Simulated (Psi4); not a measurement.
**SbH3 (stibine): B2PLYP/def2-TZVPP (core potential, density fitting for correlation)**

Aim: the energy change on altering one bond length of SbH3 (stibine) at B2PLYP/def2-TZVPP (core potential, density fitting for correlation), from 2 runs. 

The results are computed with Psi4 1.11.

**Experimental background.**

The values are for the gas and come from reference works. The best established concern the shape of the molecule, a threefold-symmetric pyramid with bond angles close to 90°. Microwave spectroscopy gives an Sb–H bond length of 1.704 Å and an H–Sb–H angle of 91.6° [6]. Other compiled bond lengths are 1.7073 ± 0.0025 Å [5] and, as an effective ground-state (r₀) length, 1.71 Å [4]. Other compiled angles are 91.5° [9] and 91.7° [8]. Among these values the lengths span 0.006 Å and the angles 0.2°. The compiled rotational constant is 2.94 cm⁻¹ [4]. It fits this geometry if it refers to rotation about an axis perpendicular to the threefold axis; the constant about the threefold axis itself would be near 2.8 cm⁻¹.

The four fundamentals are equally well placed. Infrared/Raman spectroscopy of the gas puts the symmetric Sb–H stretch ν₁ at 1891 cm⁻¹ and the degenerate stretch ν₃ at 1894 cm⁻¹, so the two nearly coincide [12]. The same source gives 782 cm⁻¹ for the symmetric deformation ν₂ and 831 cm⁻¹ for the degenerate deformation ν₄ [12]. The compiled values 781.5 and 830.9 cm⁻¹ [10] are the same to within rounding. In SbD₃, ν₄ falls to 593 cm⁻¹ [11], lower by a factor of about 1.4, as expected for a motion carried almost wholly by the light atoms.

The first ionisation energy is 9.54 ± 0.03 eV [7], and the ultraviolet absorption has a maximum at 197 nm [13], or about 6.3 eV. The bond dissociation energy for H₂Sb–H is given as 288.3 kJ/mol [13]; the source heads it as a well depth, but it appears to be a dissociation enthalpy near 298 K. Against a static calculation, anharmonicity places the observed stretching fundamentals some 70 cm⁻¹ below the harmonic wavenumbers, and zero-point energy places the H₂Sb–H dissociation energy at 0 K roughly 20 kJ/mol below the well depth; the enthalpy at 298 K lies roughly 6 kJ/mol above the 0 K value.

The electric dipole moment is small. A compiled value of 0.116 D goes back to work of 1951 [15], and the 0.12 D given elsewhere [14] agrees with it to two figures.

The nuclear quadrupole coupling constants e²Qq are also old, from work of 1955. For SbH₃ they are 458.7 ± 0.8 MHz for ¹²¹Sb and 586.0 ± 0.8 MHz for ¹²³Sb [15]. For SbD₃ they are 465.4 ± 0.8 and 592.8 ± 0.8 MHz [15]. Deuteration thus raises the constant by nearly 7 MHz for either nucleus, well beyond the quoted uncertainties. In both species the ¹²³Sb constant is larger by rather more than a quarter, in keeping with the larger quadrupole moment of that nucleus.

The least settled quantity here is the enthalpy of formation of the gas from the elements. The compiled values of 34.681 kcal/mol at 298.15 K [1] and 145.11 kJ/mol [3] are the same figure in different units. Another compiled value at 298.15 K is 34 kcal/mol [2], lower by about 0.7 kcal/mol, which is more than rounding explains.

Sources

[1] a printed reference work, on standard thermochemical properties of inorganic compounds
[2] a printed reference work, on standard thermodynamic data of elements and inorganic compounds
[3] a printed reference work, on standard thermodynamic data of inorganic and small organic substances
[4] a printed reference work, on rotational constants and geometries of four-atomic molecules
[5] a printed reference work, on bonding and structure of organoarsenic and organoantimony compounds
[6] a printed reference work, on gas-phase molecular structures of inorganic molecules
[7] a printed reference work, on ionisation energies of gas-phase atoms and small molecules
[8] a printed reference work, on bond lengths and angles of gas-phase molecules
[9] a printed reference work, on XH stretching frequencies of simple hydrides
[10] a printed reference work, on vibrational frequencies and rotational constants of small molecules
[11] a printed reference work, on vibrational frequencies of pyramidal XH3 molecules
[12] a printed reference work, on spectroscopy and analysis of organoarsenic and related compounds
[13] a printed reference work, on structure and properties of AH3 type molecules
[14] a printed reference work, on dielectric and dipole properties of inorganic substances
[15] a printed reference work, on properties of arsenic, antimony and bismuth trihydrides

This is context; the session makes no direct comparison.

## 1. The molecule

SbH3 has 4 atoms, charge 0, and is taken as a singlet. SMILES: `[SbH3]`. The coordinates come from a PBE0-D4/def2-TZVP relaxation.

Bond lengths: Sb1–H2 1.707 Å, Sb1–H3 1.707 Å, Sb1–H4 1.707 Å. Angles: H2–Sb1–H3 91.4°, H2–Sb1–H4 91.4°, H3–Sb1–H4 91.4°.

## 2. The energy at B2PLYP/def2-TZVPP (core potential, density fitting for correlation)

Input file calc.py:

```python
import psi4

psi4.set_memory(2200000000)
psi4.set_num_threads(1)
psi4.set_output_file('h3sb.out', False)

geom = psi4.geometry("""
0 1
Sb     0.456300    -0.309800    -0.464500
H      0.843900     0.072200     1.153900
H     -1.039100    -0.984400     0.008900
H     -0.261000     1.221900    -0.698300
symmetry c1
no_reorient
no_com
""")

options = {'puream': True, 'e_convergence': 1e-09, 'd_convergence': 1e-08, 'scf_type': 'pk', 'dft_radial_points': 99, 'dft_spherical_points': 590, 'num_frozen_docc': 4}
psi4.set_options(options)

e, wfn = psi4.energy('b2plyp/def2-TZVPP', return_wfn=True)
print(f'b2plyp/def2-TZVPP energy: {e:.10f} Eh')
for k, v in sorted(psi4.core.scalar_variables().items()):
    print(f'{k:45s} {v:18.10f}')
```

Launch:

```
$ python calc.py
```

h3sb.out:

```text
[...]
    !!!  WARNING: ECP capability is in beta. Please check occupations closely.  !!!
[...]
  Running in c1 symmetry.
[...]
  Nuclear repulsion =   22.034308890304267
[...]
  Multiplicity = 1
[...]
  Nalpha       = 13
  Nbeta        = 13
[...]
    Number of basis functions: 92
[...]
   @RKS iter   1:  -241.50848471924172   -1.67538e+00   7.03602e-03 DIIS/ADIIS
[...]
   @RKS iter  10:  -241.69564054269648   -6.53699e-12   4.20475e-09 DIIS
[...]
    Orbital Energies [Eh]
    ---------------------
    Doubly Occupied:
       1A     -6.047150     2A     -4.209274     3A     -4.209274
       4A     -4.204232     5A     -1.432188     6A     -1.432188
       7A     -1.427080     8A     -1.427080     9A     -1.423736
      10A     -0.653376    11A     -0.392669    12A     -0.392660
      13A     -0.307747
[...]
  @RKS Final Energy:  -241.69564054269648
   => Energetics <=
    Nuclear Repulsion Energy =             22.0343088903042670
    One-Electron Energy =                -465.4055087575887910
    Two-Electron Energy =                 211.5164079840774320
    DFT Exchange-Correlation Energy =      -9.8408486594893851
    Empirical Dispersion Energy =           0.0000000000000000
    VV10 Nonlocal Energy =                  0.0000000000000000
    Total Energy =                       -241.6956405426964807
[...]
 Multipole Moments:
 ------------------------------------------------------------------------------------
     Multipole            Electronic (a.u.)      Nuclear  (a.u.)        Total (a.u.)
 ------------------------------------------------------------------------------------
 L = 1.  Multiply by 2.5417464519 to convert [e a0] to [Debye]
 Dipole X            :        -18.8666609           18.9703937            0.1037327
 Dipole Y            :         12.8094087          -12.8798064           -0.0703977
 Dipole Z            :         19.2054928          -19.3111113           -0.1056184
 Magnitude           :                                                    0.1639255
[...]
```

The script printed:

```text
b2plyp/def2-TZVPP energy: -241.8138005015 Eh
B2PLYP DOUBLE-HYBRID CORRECTION ENERGY             -0.1181599588
B2PLYP TOTAL ENERGY                              -241.8138005015
CURRENT ENERGY                                   -241.8138005015
CURRENT REFERENCE ENERGY                         -241.6956405427
DD SOLVATION ENERGY                                 0.0000000000
DFT FUNCTIONAL TOTAL ENERGY                      -241.6956405427
DFT TOTAL ENERGY                                 -241.8138005015
DFT VV10 ENERGY                                     0.0000000000
DFT XC ENERGY                                      -9.8408486595
DOUBLE-HYBRID CORRECTION ENERGY                    -0.1181599588
GRID ELECTRONS ALPHA                               12.9999999533
GRID ELECTRONS BETA                                12.9999999533
GRID ELECTRONS TOTAL                               25.9999999066
NUCLEAR REPULSION ENERGY                           22.0343088903
ONE-ELECTRON ENERGY                              -465.4055087576
PCM POLARIZATION ENERGY                             0.0000000000
PE ENERGY                                           0.0000000000
SCF ITERATION ENERGY                             -241.6956405427
SCF ITERATIONS                                     10.0000000000
SCF TOTAL ENERGY                                 -241.6956405427
TWO-ELECTRON ENERGY                               211.5164079841
XC GRID RADIAL POINTS                              99.0000000000
XC GRID SPHERICAL POINTS                          590.0000000000
XC GRID TOTAL POINTS                           223282.0000000000
```

Run time: 11 s. Hardware: 1 thread of Intel Xeon Platinum 8259CL at 2.50GHz (Skylake/Cascade Lake), shared host; peak memory 0.89 GiB.

## 3. The distorted shape, same level

Input file h3sb.xyz:

```xyz
4
H3Sb
Sb     1.204011     0.027505    -0.701203
H      1.591611     0.409505     0.917197
H     -1.039100    -0.984400     0.008900
H      0.486711     1.559205    -0.935003
```

Input file run.py:

```python
import numpy as np
from ase.calculators.psi4 import Psi4
from ase.io import read

mol = read('h3sb.xyz')
calc = Psi4(atoms=mol, method='b2plyp', basis='def2-TZVPP', memory='2200MB', num_threads=1, charge=0, multiplicity=1, label='calc', reference='rks')
calc.psi4.set_options({'puream': True, 'e_convergence': 1e-09, 'd_convergence': 1e-08, 'scf_type': 'pk', 'dft_radial_points': 99, 'dft_spherical_points': 590, 'num_frozen_docc': 4})
mol.calc = calc

print(f'energy: {mol.get_potential_energy():.6f} eV')
```

Launch:

```
$ python run.py
```

calc.dat:

```text
[...]
    !!!  WARNING: ECP capability is in beta. Please check occupations closely.  !!!
[...]
  Running in c1 symmetry.
[...]
  Nuclear repulsion =   19.565199530996559
[...]
  Multiplicity = 1
[...]
  Nalpha       = 13
  Nbeta        = 13
[...]
    Number of basis functions: 92
[...]
   @RKS iter   1:  -241.30388204425014   -1.55306e+00   7.94756e-03 DIIS/ADIIS
[...]
   @RKS iter  11:  -241.62167066174592   -4.22062e-11   6.95164e-09 DIIS
[...]
    Orbital Energies [Eh]
    ---------------------
    Doubly Occupied:
       1A     -6.074847     2A     -4.238586     3A     -4.235062
       4A     -4.231142     5A     -1.458784     6A     -1.457833
       7A     -1.453837     8A     -1.453820     9A     -1.449882
      10A     -0.646709    11A     -0.406281    12A     -0.345768
      13A     -0.294596
[...]
  @RKS Final Energy:  -241.62167066174592
   => Energetics <=
    Nuclear Repulsion Energy =             19.5651995309965585
    One-Electron Energy =                -459.9781419046217934
    Two-Electron Energy =                 208.5799569261695865
    DFT Exchange-Correlation Energy =      -9.7886852142902807
    Empirical Dispersion Energy =           0.0000000000000000
    VV10 Nonlocal Energy =                  0.0000000000000000
    Total Energy =                       -241.6216706617459238
[...]
 Multipole Moments:
 ------------------------------------------------------------------------------------
     Multipole            Electronic (a.u.)      Nuclear  (a.u.)        Total (a.u.)
 ------------------------------------------------------------------------------------
 L = 1.  Multiply by 2.5417464519 to convert [e a0] to [Debye]
 Dipole X            :          4.5487744           -3.8338959            0.7148785
 Dipole Y            :         -1.0922313            1.3438174            0.2515860
 Dipole Z            :         -3.3917819            3.1214392           -0.2703427
 Magnitude           :                                                    0.8046316
[...]
```

Standard output:

```text
energy: -6578.157221 eV
```

It took 11 s on 1 thread of Intel Xeon Platinum 8259CL at 2.50GHz (Skylake/Cascade Lake), shared host; peak memory 0.87 GiB.

## 4. Outcome

Level: B2PLYP/def2-TZVPP (core potential, density fitting for correlation), 4 core orbitals frozen.

| quantity | value |
| --- | --- |
| first shape: total energy | -241.81380 Eh |
| first shape: HOMO energy (SCF part's orbitals) | -8.37 eV |
| first shape: LUMO energy (SCF part's orbitals) | 0.86 eV |
| first shape: HOMO–LUMO gap (SCF part's orbitals) | 9.24 eV |
| distorted shape: total energy | -241.74282 Eh |
| distorted shape: HOMO energy (SCF part's orbitals) | -8.02 eV |
| distorted shape: LUMO energy (SCF part's orbitals) | -1.65 eV |
| distorted shape: HOMO–LUMO gap (SCF part's orbitals) | 6.37 eV |
| energy change with the Sb1–H3 bond stretched from 1.707 to 2.561 Å | 1.931 eV |

With the Sb1–H3 bond stretched from 1.707 to 2.561 Å the energy rises by 1.93 eV (45 kcal/mol). The first shape isn't relaxed at this level, so the change isn't measured from a minimum.
